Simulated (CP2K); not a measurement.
**SiH4 (silane): PBE-D4/cc-pVQZ (ngrids 4)**

What is the energy difference between two shapes of SiH4 (silane) at PBE-D4/cc-pVQZ (ngrids 4)? 

Program for the calculation: CP2K 2026.2.

2 further runs of the same task are left out: 2 set aside as unsound or not needed.

**Experimental background.**

All values here are for the gas-phase molecule and come from reference works, so they suit general comparison rather than fine tests. The Si–H bond length is given as 1.480 ± 0.005 Å [3], with 1.479 Å [1] and 1.481 Å [2] beside it.

The vibrational fundamentals include the symmetric stretch ν₁ (a₁) at 2187.0 cm⁻¹, the antisymmetric stretch ν₃ (t₂) at 2190.6 cm⁻¹ and the bend ν₄ (t₂) at 914.2 cm⁻¹ [7]. Anharmonicity puts the observed stretches roughly 80 cm⁻¹ below harmonic frequencies, far more than the gap between the two.

The standard enthalpy of formation of the gas is 34.3 kJ/mol [4]; another compilation gives 8.2 kcal/mol at 298.15 K [6], which is the same value within rounding. Relative to a static reaction energy from solid silicon and H₂, zero-point motion raises the enthalpy by about 20 kJ/mol, and thermal terms at room temperature lower it by about 10 kJ/mol.

The first ionisation energy is 11.00 ± 0.02 eV [10]. This corresponds to the adiabatic threshold; vertical ionisation lies more than 1 eV higher, because the cation distorts strongly from the tetrahedral shape.

For the Si 2p core level, Rydberg series limits in soft X-ray absorption lie at 107.2 eV (2p₃/₂) and 107.8 eV (2p₁/₂) [9]. The difference of 0.6 eV is the spin-orbit splitting. Photoelectron spectroscopy gives a Si 2p binding energy of 107.1 eV [12], slightly below both limits.

Gas-kinetic measurements give Arrhenius activation energies for hydrogen abstraction. For attack by CF₃ they are 4.9 kcal/mol with SiH₄ and 6.0 kcal/mol with SiD₄; for CH₃ they are 6.9 and 8.2 kcal/mol [8]. Deuteration thus raises the activation energy by 1.1 and 1.3 kcal/mol, in the direction expected from the lower zero-point energy of the Si–D bond. These are fitted rate parameters, not classical barrier heights.

The remaining values are less secure. The bend ν₂ (e) is listed at 974.6 cm⁻¹ [7], a little above the usual value of about 970 cm⁻¹. Stretching frequencies of 2180 cm⁻¹ (symmetric) and 2183 cm⁻¹ (antisymmetric) [1] are old and several cm⁻¹ too low. A formation enthalpy of 30.54 kJ/mol [5] is likewise an older figure, below the now usual 34 kJ/mol. The average dipole polarizability of 5.44 × 10⁻²⁴ cm³ [11] is unusually high, the usual value being about 4.8 × 10⁻²⁴ cm³.

Sources

[1] a printed reference work, on XH stretching frequencies of simple hydrides
[2] a printed reference work, on equilibrium geometries of small hydride molecules
[3] a printed reference work, on bond lengths and angles of inorganic molecules
[4] a printed reference work, on standard thermodynamic data of inorganic substances
[5] a printed reference work, on standard thermochemical data of inorganic and organic substances
[6] a printed reference work, on standard thermochemical properties of inorganic compounds
[7] a printed reference work, on vibrational frequencies of small polyatomic molecules
[8] a printed reference work, on gas-phase hydrogen abstraction by radicals from silanes
[9] a printed reference work, on synchrotron absorption and photoionization spectroscopy of molecules
[10] a printed reference work, on ionisation energies of gas-phase atoms and small molecules
[11] a printed reference work, on average electric dipole polarizabilities of molecules
[12] a printed reference work, on core-level binding energies from photoelectron spectroscopy

The runs below aren't set against these values.

## 1. The molecule

SiH4: 5 atoms, total charge 0, spin state singlet. As SMILES, `[SiH4]`. Geometry: relaxed at PBE0-D4/def2-TZVP.

Bond lengths: Si1–H2 1.485 Å, Si1–H3 1.485 Å, Si1–H4 1.485 Å, Si1–H5 1.485 Å. Angles: H2–Si1–H3 109.5°, H2–Si1–H4 109.5°, H2–Si1–H5 109.5°, H3–Si1–H4 109.5°, H3–Si1–H5 109.5°, H4–Si1–H5 109.5°.

## 2. Energy and forces at PBE-D4/cc-pVQZ (ngrids 4)

The input, gas.inp:

```
&global
 project_name gas
 run_type ENERGY_FORCE
 print_level MEDIUM
&end global

&force_eval
 method QUICKSTEP
 &dft
  basis_set_file_name ./cc_pvqz.basis
  potential_file_name POTENTIAL
  &qs
   method GAPW
   eps_default 1.0E-10
  &end qs
  ! real-space grids
  &mgrid
   cutoff 220
   rel_cutoff 60
   ngrids 4
  &end mgrid
  ! no periodic images
  &poisson
   periodic NONE
   poisson_solver MULTIPOLE
  &end poisson
  ! SCF settings
  &scf
   scf_guess ATOMIC
   eps_scf 1.0E-06
   max_scf 100
   added_mos 10
   &diagonalization
    algorithm STANDARD
   &end diagonalization
   &mixing
    method PULAY_MIXING
    alpha 0.3
    nbuffer 8
   &end mixing
  &end scf
  &xc
   &xc_functional
    &gga_x_pbe
    &end gga_x_pbe
    &gga_c_pbe
    &end gga_c_pbe
   &end xc_functional
   &vdw_potential
    potential_type PAIR_POTENTIAL
    &pair_potential
     type DFTD4
     reference_functional PBE
    &end pair_potential
   &end vdw_potential
  &end xc
  &print
   &moments
    periodic F
    reference COM
    max_moment 1
   &end moments
   &mo ON
    energies T
    occupation_numbers T
    ndigits 6
    &each
     qs_scf 0
    &end each
    add_last NUMERIC
   &end mo
   &hirshfeld OFF
   &end hirshfeld
  &end print
 &end dft
 ! structure
 &subsys
  ! vacuum box
  &cell
   abc 9.3 9.1 9.2
   periodic NONE
  &end cell
  &coord
   Si     0.000000     0.000000    -0.000100
   H      0.967600    -0.688400     0.890900
   H     -1.331000     0.044900     0.656000
   H     -0.105100    -0.740300    -1.282600
   H      0.468500     1.383800    -0.264200
  &end coord
  &topology
   &center_coordinates
   &end center_coordinates
  &end topology
  &kind Si
   basis_set cc-pVQZ
   potential ALL
  &end kind
  &kind H
   basis_set cc-pVQZ
   potential ALL
  &end kind
 &end subsys
 &print
  &forces ON
  &end forces
 &end print
&end force_eval
```

Launch:

```
$ OMP_NUM_THREADS=1 cp2k.psmp gas.inp > gas.out
```

What it wrote:

```text
CP2K| version string:                                       CP2K version 2026.2
[...]
 GLOBAL| Method name                                                        CP2K
[...]
 GLOBAL| Run type                                                   ENERGY_FORCE
[...]
 DFT| Spin restricted Kohn-Sham (RKS) calculation                            RKS
 DFT| Multiplicity                                                             1
[...]
 DFT| Charge                                                                   0
[...]
 FUNCTIONAL| GGA_X_PBE:
[...]
 FUNCTIONAL| GGA_C_PBE:
[...]
 QS| Method:                                                                GAPW
[...]
 QS| Density cutoff [a.u.]:                                                110.0
[...]
 QS| Relative density cutoff [a.u.]:                                        30.0
[...]
                             - Atoms:                                          5
[...]
                             - Spherical basis functions:                    179
[...]
 Number of electrons:                                                         18
[...]
     1 NoMix/Diag. 0.30E+00    0.5     0.81142928      -291.6425815506 -2.92E+02
[...]
    20 Pulay/Diag. 0.30E+00    0.6     0.00000054      -291.7301181202  5.09E-07
  *** SCF run converged in    20 steps ***
[...]
  Overlap energy of the core charge distribution:               0.00000012880157
  Self energy of the core charge distribution:               -131.30230308020512
  Core Hamiltonian energy:                                   -159.92156363033155
  Hartree energy:                                              32.53772488769469
  Exchange-correlation energy:                                 -5.68114484798234
  Dispersion energy:                                           -0.00155599670115
[...]
                     Mulliken Population Analysis
 #  Atom  Element  Kind  Atomic population                           Net charge
       1     Si       1         13.820110                              0.179890
       2     H        2          1.045215                             -0.045215
       3     H        2          1.044900                             -0.044900
       4     H        2          1.044912                             -0.044912
       5     H        2          1.044863                             -0.044863
 # Total charge                             18.000000                 -0.000000
[...]
  Dipole moment [Debye]
    X= -0.1941676E-02 Y=  0.2953364E-02 Z= -0.2160708E-02  Total=      0.0041426
  Decoupling Energy:                                               0.0000005416
 ENERGY| Total FORCE_EVAL ( QS ) energy [hartree]           -291.730117812570597
 FORCES| Atomic forces [hartree/bohr]
 FORCES|   Atom     x               y               z               |f|
 FORCES|      1 -5.58288829E-04 -3.29562873E-03 -1.93735770E-04   3.34819185E-03
 FORCES|      2  1.76859796E-03 -1.26131401E-03  1.60403533E-03   2.70032981E-03
 FORCES|      3 -2.40775669E-03  8.79095609E-05  1.19237517E-03   2.68826690E-03
 FORCES|      4 -1.89014589E-04 -1.33596614E-03 -2.31899863E-03   2.68296230E-03
 FORCES|      5  8.57741684E-04  2.45224182E-03 -4.69021489E-04   2.63992270E-03
 FORCES| Sum    -5.28720465E-04 -3.35275750E-03 -1.85345393E-04
 FORCES| Total atomic force                                       3.39924713E-03
[...]
```

It took 13 s on 1 thread of Arm Neoverse V2, shared host; peak memory 0.57 GiB.

## 3. The distorted shape, same level

The input, mol.inp:

```
&GLOBAL
   PROJECT mol
   RUN_TYPE ENERGY_FORCE
   PRINT_LEVEL MEDIUM
&END GLOBAL

&FORCE_EVAL
   METHOD QUICKSTEP
   &DFT
      BASIS_SET_FILE_NAME ./cc_pvqz.basis
      POTENTIAL_FILE_NAME POTENTIAL
      &QS
         METHOD GAPW
         EPS_DEFAULT 1.0E-10
      &END QS
      &MGRID
         CUTOFF 220
         REL_CUTOFF 60
         NGRIDS 4
      &END MGRID
      &POISSON
         PERIODIC NONE
         POISSON_SOLVER MULTIPOLE
      &END POISSON
      &SCF
         SCF_GUESS ATOMIC
         EPS_SCF 1.0E-06
         MAX_SCF 100
         ADDED_MOS 10
         &DIAGONALIZATION
            ALGORITHM STANDARD
         &END DIAGONALIZATION
         &MIXING
            METHOD PULAY_MIXING
            ALPHA 0.3
            NBUFFER 8
         &END MIXING
      &END SCF
      &XC
         &XC_FUNCTIONAL
            &GGA_X_PBE
            &END GGA_X_PBE
            &GGA_C_PBE
            &END GGA_C_PBE
         &END XC_FUNCTIONAL
         &VDW_POTENTIAL
            POTENTIAL_TYPE PAIR_POTENTIAL
            &PAIR_POTENTIAL
               TYPE DFTD4
               REFERENCE_FUNCTIONAL PBE
            &END PAIR_POTENTIAL
         &END VDW_POTENTIAL
      &END XC
      &PRINT
         &MOMENTS
            PERIODIC F
            REFERENCE COM
            MAX_MOMENT 1
         &END MOMENTS
         &MO ON
            ENERGIES T
            OCCUPATION_NUMBERS T
            NDIGITS 6
            &EACH
               QS_SCF 0
            &END EACH
            ADD_LAST NUMERIC
         &END MO
         &HIRSHFELD OFF
         &END HIRSHFELD
      &END PRINT
   &END DFT
   &SUBSYS
      &CELL
         ABC 9.3 9.1 9.1
         PERIODIC NONE
      &END CELL
      &COORD
         Si    -0.009159     0.021375    -0.008693
         H      1.012143    -0.666556     0.891249
         H     -1.308802     0.044744     0.664594
         H     -0.079689    -0.749536    -1.255226
         H      0.416936     1.371473    -0.333512
      &END COORD
      &TOPOLOGY
         &CENTER_COORDINATES
         &END CENTER_COORDINATES
      &END TOPOLOGY
      &KIND Si
         BASIS_SET cc-pVQZ
         POTENTIAL ALL
      &END KIND
      &KIND H
         BASIS_SET cc-pVQZ
         POTENTIAL ALL
      &END KIND
   &END SUBSYS
   &PRINT
      &FORCES ON
      &END FORCES
   &END PRINT
&END FORCE_EVAL
```

Launch:

```
$ OMP_NUM_THREADS=1 cp2k.psmp -i mol.inp -o mol.out
```

What it wrote (excerpt; [...] marks lines left out):

```text
CP2K| version string:                                       CP2K version 2026.2
[...]
 GLOBAL| Method name                                                        CP2K
[...]
 GLOBAL| Run type                                                   ENERGY_FORCE
[...]
 DFT| Spin restricted Kohn-Sham (RKS) calculation                            RKS
 DFT| Multiplicity                                                             1
[...]
 DFT| Charge                                                                   0
[...]
 FUNCTIONAL| GGA_X_PBE:
[...]
 FUNCTIONAL| GGA_C_PBE:
[...]
 QS| Method:                                                                GAPW
[...]
 QS| Density cutoff [a.u.]:                                                110.0
[...]
 QS| Relative density cutoff [a.u.]:                                        30.0
[...]
                             - Atoms:                                          5
[...]
                             - Spherical basis functions:                    179
[...]
 Number of electrons:                                                         18
[...]
     1 NoMix/Diag. 0.30E+00    0.5     0.82117175      -291.6488564439 -2.92E+02
[...]
    20 Pulay/Diag. 0.30E+00    0.5     0.00000050      -291.7283665456  3.63E-07
  *** SCF run converged in    20 steps ***
[...]
  Overlap energy of the core charge distribution:               0.00000018243511
  Self energy of the core charge distribution:               -131.30230308020512
  Core Hamiltonian energy:                                   -159.90385014754568
  Hartree energy:                                              32.52161235901228
  Exchange-correlation energy:                                 -5.68713102467648
  Dispersion energy:                                           -0.00155645229221
[...]
                     Mulliken Population Analysis
 #  Atom  Element  Kind  Atomic population                           Net charge
       1     Si       1         13.837326                              0.162674
       2     H        2          1.072929                             -0.072929
       3     H        2          1.030865                             -0.030865
       4     H        2          1.035548                             -0.035548
[...]
 ENERGY| Total FORCE_EVAL ( QS ) energy [hartree]           -291.728366672353957
[...]
```

Run time: 12 s. Hardware: 1 thread of Arm Neoverse V2, shared host; peak memory 0.54 GiB.

## 4. What came out

Level: PBE-D4/cc-pVQZ (ngrids 4).

| quantity | value |
| --- | --- |
| first shape: total energy | -291.73012 Eh |
| first shape: dipole moment | 0.00 D |
| first shape: HOMO energy | -8.51 eV |
| first shape: LUMO energy | 0.16 eV |
| first shape: HOMO–LUMO gap | 8.67 eV |
| first shape: dispersion energy | -4.09 kJ/mol |
| distorted shape: total energy | -291.72837 Eh |
| distorted shape: dipole moment | 0.13 D |
| distorted shape: HOMO energy | -8.36 eV |
| distorted shape: LUMO energy | 0.04 eV |
| distorted shape: HOMO–LUMO gap | 8.40 eV |
| distorted shape: dispersion energy | -4.09 kJ/mol |
| distorted shape: largest force on an atom | 1.250 eV/Å |
| energy change with the atoms displaced | 0.048 eV |

What this shows: With the atoms displaced the energy rises by 0.05 eV (4.6 kJ/mol). The first shape isn't relaxed at this level, so the change isn't measured from a minimum.
